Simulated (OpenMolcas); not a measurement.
# SVWN/def2-TZVP run of OF2 (SMILES FOF)

What is the vertical singlet–triplet gap of OF2 at SVWN/def2-TZVP? 

Program for the calculation: OpenMolcas 26.06.

**Experimental background.**

Oxygen difluoride, F₂O: measured properties of the free molecule

Oxygen difluoride is a bent molecule of C₂ᵥ symmetry, in which two equal single bonds join the fluorine atoms to a central oxygen that keeps two lone pairs. All values here are for the gas and come from reference works.

Microwave spectroscopy gives an equilibrium O–F distance of 1.4053 Å and an equilibrium F–O–F angle of 103.07° [6]. Another compilation lists 1.42 Å [5], an older value that is too long by about 0.015 Å. The angle hardly changes between compilations: 103.1° for the effective r₀ structure [4] and 103.2° [5].

Because the two fluorine atoms lie close to the axis of least inertia, the molecule is a near-prolate asymmetric top. Its rotational constants in the ground vibrational level are A₀ = 1.961 cm⁻¹, B₀ = 0.363 cm⁻¹ and C₀ = 0.306 cm⁻¹ [4].

Although the bonds are polar, the total dipole moment is small, listed as 0.297 D [7] and 0.30 D [8]. A further entry of 0.2 D [5] is old and coarse, and is too low.

The bonds are weak, and the molecule lies slightly above its elements in enthalpy. The formation enthalpy of the ideal gas at 0 K is 6.40 ± 0.38 kcal/mol [3]. The standard enthalpy of formation is given as 24.7 kJ/mol [1], or about 5.9 kcal/mol; an older compiled value at 298.15 K is 5.5 kcal/mol [2], which is somewhat low. The step from 6.40 to 5.9 kcal/mol is about what the heat contents of the molecule and its elements require between 0 K and room temperature. Zero-point energy matters here: it raises the 0 K formation enthalpy by roughly 0.7 kcal/mol over the static reaction energy, which is more than the quoted uncertainty.

Sources

[1] a printed reference work, on thermochemical data of elements and inorganic compounds
[2] a printed reference work, on heats and free energies of formation, inorganic compounds
[3] a printed reference work, on enthalpies of formation of small gas molecules
[4] a printed reference work, on rotational constants and geometry of small molecules
[5] a printed reference work, on dipole moments and bond data of small molecules
[6] a printed reference work, on gas-phase molecular structures of inorganic molecules
[7] a printed reference work, on dielectric and surface properties of inorganic substances
[8] a printed reference work, on bond lengths and dipole moments of small molecules

The runs below aren't set against these values.

**1. Starting point**

OF2: 3 atoms, total charge 0, spin state singlet. SMILES: `FOF`. The coordinates come from a GFN2-xTB relaxation.

Bond lengths: F1–O2 1.366 Å, O2–F3 1.366 Å. Angles: F1–O2–F3 106.0°.

**2. Energy and forces at SVWN/def2-TZVP**

File job.input:

```
>>> EXPORT MOLCAS_PRINT=2

&GATEWAY
 BASLIB=$CurrDir
 COORD
 3
 bohr
 F      1.80693722    -0.62461118     0.92766655
 O      0.00137950     1.02971177     0.11351585
 F     -1.80831672    -0.40510059    -1.04118240
 BASIS=def2-TZVP
 GROUP=NoSym

&SEWARD
 GRIDINPUT
 Grid=SG1Grid
 End of Grid

&SCF
 KSDFT=SVWN
 PRORBITALS=0

&ALASKA
```

The basis set def2-TZVP is read from a file made from the Basis Set Exchange's data (not shown).

The run is started by

```console
$ export MOLCAS_MEM=1860
$ pymolcas job.input > job.log
```

Log (excerpt; [...] marks lines left out):

```text
--- Start Module: gateway ---
[...]
--- Stop Module: gateway /rc=_RC_ALL_IS_WELL_ ---
[...]
      Basis functions           93
[...]
--- Start Module: scf ---
[...]
       Convergence after  13 Iterations
[...]
::    Total KS-DFT energy                            -273.5305040783
[...]
      Total spin, S                                     0.0000000000
[...]
      Total electronic charge=   26.000000
      Total            charge=   -0.000000
[...]
      Dipole Moment (debye):
      Origin of the operator (angstrom)=   -0.0000   -0.0303   -0.0033
                   X=  2.5760E-03               Y=  1.5287E-01               Z=  1.8159E-02           Total=  1.5396E-01
      Quadrupole Moment (debye*angstrom):
[...]
--- Stop Module: scf /rc=_RC_ALL_IS_WELL_ ---
[...]
--- Start Module: alaska ---
[...]
 *              Molecular gradients               *
 **************************************************
  Irreducible representation: a
 ------------------------------------------------------------------------------------------
                              X                       Y                       Z
 ------------------------------------------------------------------------------------------
  F1               -1.01310010142690E-02    1.32909431293298E-02   -4.12926627587940E-03
  O2                2.24257896610781E-04   -2.51450580386532E-02   -2.62981123388539E-03
  F3                9.90674311762696E-03    1.18541149093065E-02    6.75907750976101E-03
 ------------------------------------------------------------------------------------------
--- Stop Module: alaska /rc=_RC_ALL_IS_WELL_ ---
[...]
```

Wall time 8.1 s (1 thread of Arm Neoverse V2, shared host); peak memory 0.51 GiB.

**3. The triplet**

File job.inp:

```
&GATEWAY
BasLib
$CurrDir
Coord
3
bohr
F      1.80693722    -0.62461118     0.92766655
O      0.00137950     1.02971177     0.11351585
F     -1.80831672    -0.40510059    -1.04118240
Basis
def2-TZVP
Group
NoSym
&SEWARD
GridInput
Grid=SG1Grid
End of Grid
&SCF
UHF
Spin
3
KSDFT
SVWN
PrOrbitals
0
&ALASKA
```

The basis set def2-TZVP is read from a file made from the Basis Set Exchange's data (not shown).

The run is started by

```console
$ export MOLCAS_MEM=1860
$ pymolcas job.inp > job.log
```

Log (excerpt; [...] marks lines left out):

```text
--- Start Module: gateway ---
[...]
--- Stop Module: gateway /rc=_RC_ALL_IS_WELL_ ---
[...]
      Basis functions           93
[...]
--- Start Module: scf ---
[...]
       Convergence after  21 Iterations
[...]
::    Total KS-DFT energy                            -273.4055750672
[...]
      Total spin, S                                     1.0009002717
[...]
      Total electronic charge=   26.000000
      Total            charge=   -0.000000
[...]
      Dipole Moment (debye):
      Origin of the operator (angstrom)=   -0.0000   -0.0303   -0.0033
                   X=  7.7882E-03               Y=  5.1194E-01               Z=  6.0352E-02           Total=  5.1555E-01
      Quadrupole Moment (debye*angstrom):
[...]
--- Stop Module: scf /rc=_RC_ALL_IS_WELL_ ---
[...]
--- Start Module: alaska ---
[...]
 *              Molecular gradients               *
 **************************************************
  Irreducible representation: a
 ------------------------------------------------------------------------------------------
                              X                       Y                       Z
 ------------------------------------------------------------------------------------------
  F1               -1.41027558372471E-01    6.84794280612477E-02   -7.02419176881488E-02
  O2               -1.60467465592917E-03   -1.20965688552166E-01   -1.41305411046317E-02
  F3                1.42632233028442E-01    5.24862604908645E-02    8.43724587927541E-02
 ------------------------------------------------------------------------------------------
--- Stop Module: alaska /rc=_RC_ALL_IS_WELL_ ---
[...]
```

Run time: 11 s. Hardware: 1 thread of Arm Neoverse V2, shared host; peak memory 0.51 GiB.

**4. Outcome**

At SVWN/def2-TZVP:

```
                                        quantity          value
                           singlet: total energy  -273.53050 Eh
                          singlet: dipole moment         0.15 D
                            singlet: HOMO energy       -7.97 eV
                            singlet: LUMO energy       -4.26 eV
                          singlet: HOMO–LUMO gap        3.72 eV
               singlet: largest force on an atom     1.300 eV/Å
                           triplet: total energy  -273.40558 Eh
                          triplet: dipole moment         0.52 D
     triplet: HOMO energy (highest over α and β)       -4.36 eV
                                   triplet: ⟨S²⟩          2.003
               triplet: largest force on an atom     8.939 eV/Å
vertical energy of the triplet above the singlet       3.399 eV
```

At this shape the triplet lies 3.40 eV (328 kJ/mol) above the singlet. The largest force (singlet) is 1.30 eV/Å: the shape isn't a stationary point for this species at this level. Mulliken charges (singlet) run from -0.04 on F3 to +0.08 on O2. Mulliken charges (triplet) run from -0.07 on F3 to +0.15 on O2; they depend strongly on the basis.
